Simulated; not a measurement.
# HI (SMILES I): functionals against CCSD(T) at one geometry

How do the functionals fare away from a minimum? The structure is a structure displaced at random from a GFN2-xTB minimum.

Method: single points in def2-TZVPP; program: unnamed code, Gaussian basis.

Correlated methods freeze the cores. Filled d shells of the heavier atoms are correlated. Core potentials replace the inner electrons past krypton, and spin-orbit coupling is left out.

## 1. The system as given

SMILES `I`, 2 atoms, charge 0, spin multiplicity 1.

Atoms are counted from 1 here; the program's logs count them from 0.

Bond lengths: I1–H2 1.495 Å.

As a file:

```mol
HI
  3D, bonds by distance, orders not assigned

  2  1  0  0  0  0  0  0  0  0999 V2000
   -0.5674    0.2507   -0.3134 I   0  0
    0.6732   -0.1528    0.4171 H   0  0
  1  2  8  0
M  END
```

## 2. CCSD(T)/def2-TZVPP

The input, run/in.yaml:

```yaml
crystal:
  periodic: [false, false, false]
  atoms:
    - {symbol: I, position_ang: [-0.567400, 0.250700, -0.313400]}
    - {symbol: H, position_ang: [0.673200, -0.152800, 0.417100]}
basis:
  gaussian: {orbitals: def2-TZVPP}
correlation: {method: ccsd_t}
output: {forces: true}
```

No record of the launch command was kept for these runs.

## 3. PBE0-D4/def2-TZVPP

Changes to run/in.yaml since step 2:

```diff
@@ -7,3 +7,3 @@
   gaussian: {orbitals: def2-TZVPP}
-correlation: {method: ccsd_t}
-output: {forces: true}
+hamiltonian: {xc: pbe0, dispersion: d4}
+output: {forces: true, orbitals: {seedname: orbitals}}
```

## 4. wB97M-V/def2-TZVPP

Changes to run/in.yaml since step 3:

```diff
@@ -7,3 +7,3 @@
   gaussian: {orbitals: def2-TZVPP}
-hamiltonian: {xc: pbe0, dispersion: d4}
-output: {forces: true, orbitals: {seedname: orbitals}}
+hamiltonian: {xc: {name: wB97M-V}}
+output: {forces: true}
```

## 5. r2SCAN-D4/def2-TZVPP

Changes to run/in.yaml since step 4:

```diff
@@ -7,3 +7,3 @@
   gaussian: {orbitals: def2-TZVPP}
-hamiltonian: {xc: {name: wB97M-V}}
+hamiltonian: {xc: r2scan, dispersion: d4}
 output: {forces: true}
```

## 6. PBE-D4/def2-TZVPP

Changes to run/in.yaml since step 5:

```diff
@@ -7,3 +7,3 @@
   gaussian: {orbitals: def2-TZVPP}
-hamiltonian: {xc: r2scan, dispersion: d4}
+hamiltonian: {xc: pbe, dispersion: d4}
 output: {forces: true}
```

## 7. r2SCAN0-D4/def2-TZVPP

Changes to run/in.yaml since step 6:

```diff
@@ -7,3 +7,3 @@
   gaussian: {orbitals: def2-TZVPP}
-hamiltonian: {xc: pbe, dispersion: d4}
+hamiltonian: {xc: {name: r2SCAN0}, dispersion: d4}
 output: {forces: true}
```

## 8. LC-wPBE/def2-TZVPP

Changes to run/in.yaml since step 7:

```diff
@@ -7,3 +7,3 @@
   gaussian: {orbitals: def2-TZVPP}
-hamiltonian: {xc: {name: r2SCAN0}, dispersion: d4}
+hamiltonian: {xc: {name: LC-wPBE}}
 output: {forces: true}
```

(Steps that only read results are left out.)

Before running it: what results should come out? Wanted: energy less free atoms, CCSD(T)/def2-TZVPP; RMS force component; RMS force error; HOMO and LUMO, PBE0-D4; T1 diagnostic.

The runs gave:

| quantity | value |
| --- | --- |
| energy less free atoms, CCSD(T)/def2-TZVPP | -75.9 kcal/mol |
| RMS force component | 1.613 to 1.882 eV/Å over the methods |
| RMS force error | PBE0-D4 0.132, wB97M-V 0.053, r2SCAN-D4 0.126, PBE-D4 0.269, r2SCAN0-D4 0.042, LC-wPBE 0.035 eV/Å |
| HOMO and LUMO, PBE0-D4 | -7.97 and -0.13 eV |
| T1 diagnostic | 0.007 |

**Reading.** Against CCSD(T) the functionals' energies less atoms differ by +0.6 to +3.5 kcal/mol, PBE-D4 by +0.7 kcal/mol. The reference is not at the basis limit: in triple zeta CCSD(T) underbinds, which counts against methods that bind more; the gaps are no ranking. The forces of LC-wPBE come nearest to CCSD(T), those of PBE-D4 are farthest. Frozen-core CCSD(T) forces in triple zeta carry basis errors of their own, and this is one geometry, so small gaps rank nothing.

**Sources of the measured values.**

Hydrogen iodide is a heteronuclear diatomic molecule, described here as a gas by values taken from reference works.

The equilibrium H–I distance from microwave spectroscopy is $1.6090$ Å [9]. Other compilations give $1.608$ Å for the vapour [8] and $1.61$ Å, the latter resting mainly on molecular spectroscopy [7].

Infrared spectroscopy of the vapour places the H–I stretch at $2230\ \mathrm{cm^{-1}}$ [8]. The harmonic stretching constant, from a compilation of 1950, is $2309.53\ \mathrm{cm^{-1}}$ [15]. These are different quantities: anharmonicity puts the observed transition about $80\ \mathrm{cm^{-1}}$ below the harmonic constant, and it is the latter that corresponds to a frequency obtained from the curvature of the potential at its minimum.

For dissociation into gaseous hydrogen and iodine atoms at $298$ K, compiled thermochemical data give $71.3\ \mathrm{kcal\,mol^{-1}}$ [1]. A bond enthalpy at the same temperature, compiled from spectroscopic or mass-spectrometric work, is $71.4 \pm 0.2\ \mathrm{kcal\,mol^{-1}}$ [2], and a further tabulated bond energy is $70.5\ \mathrm{kcal\,mol^{-1}}$ [3]. Relative to a static well depth computed without spin–orbit coupling, the dissociation enthalpy at $298$ K is lowered by roughly $7\ \mathrm{kcal\,mol^{-1}}$ through the spin–orbit stabilisation of the free iodine atom and by roughly $3\ \mathrm{kcal\,mol^{-1}}$ through zero-point motion, while thermal terms raise it by roughly $1\ \mathrm{kcal\,mol^{-1}}$.

The enthalpy of formation of the gas from the elements, with solid iodine as the reference state, is positive. Values at $298$ K are $25.94\ \mathrm{kJ\,mol^{-1}}$ [4] and $25.9\ \mathrm{kJ\,mol^{-1}}$ [5]; another compilation gives a standard value of $26.50 \pm 0.1\ \mathrm{kJ\,mol^{-1}}$ [6]. The difference of about $0.6\ \mathrm{kJ\,mol^{-1}}$ exceeds the uncertainty quoted with the last figure, which is the one to prefer; the two lower values are outdated.

The electric dipole moment is small, with listed magnitudes of $0.45$ D [10] and $0.44$ D [12]. A value in SI units, $1.47 \times 10^{-30}\ \mathrm{C\,m}$ [11], also corresponds to $0.44$ D.

The mean polarisability, expressed as a volume, is $5.45$ Å$^3$ in one compilation [11] and $5.40$ Å$^3$ in an older one [13]. Molar refraction gives $5.12$ Å$^3$ [14], an older value that is somewhat low.

In the deuterated molecule DI, the nuclear quadrupole coupling of $^{127}\mathrm{I}$ has an absolute value of $1823$ MHz [16].

Sources

[1] a printed reference work, on bond dissociation energies of gaseous molecules
[2] a printed reference work, on ionic radii and diatomic bond strengths tables
[3] a printed reference work, on bond properties of heteronuclear diatomic molecules
[4] a printed reference work, on standard thermodynamic data of elements and compounds
[5] a printed reference work, on standard enthalpies of formation of common compounds
[6] a printed reference work, on standard thermodynamic data of inorganic substances
[7] a printed reference work, on bond energies and bond lengths of simple molecules
[8] a printed reference work, on XH stretching frequencies of simple hydrides
[9] a printed reference work, on bond lengths and angles of gas-phase inorganic molecules
[10] a printed reference work, on molecular shape, bond polarity and dipole moments
[11] a printed reference work, on molecular dipole moments, polarizabilities and electron affinities
[12] a printed reference work, on bond lengths and dipole moments of small molecules
[13] a printed reference work, on heats of formation and intermolecular forces of molecules
[14] a printed reference work, on dipole moments and polarizabilities of small molecules
[15] a printed reference work, on vibrational spectra and constants of diatomic molecules
[16] a printed reference work, on nuclear quadrupole coupling in diatomic halides

Wall times with 2 atoms in the input: PBE-D4/def2-TZVPP, 0.3 s; PBE0-D4/def2-TZVPP, 0.3 s; LC-wPBE/def2-TZVPP, 0.4 s; r2SCAN-D4/def2-TZVPP, 0.65 s; r2SCAN0-D4/def2-TZVPP, 0.7 s; wB97M-V/def2-TZVPP, 0.86 s; CCSD(T)/def2-TZVPP, 2.1 s. They ran on 4 threads (processor not recorded). Each time covers all that its run computed. The program was a development build.
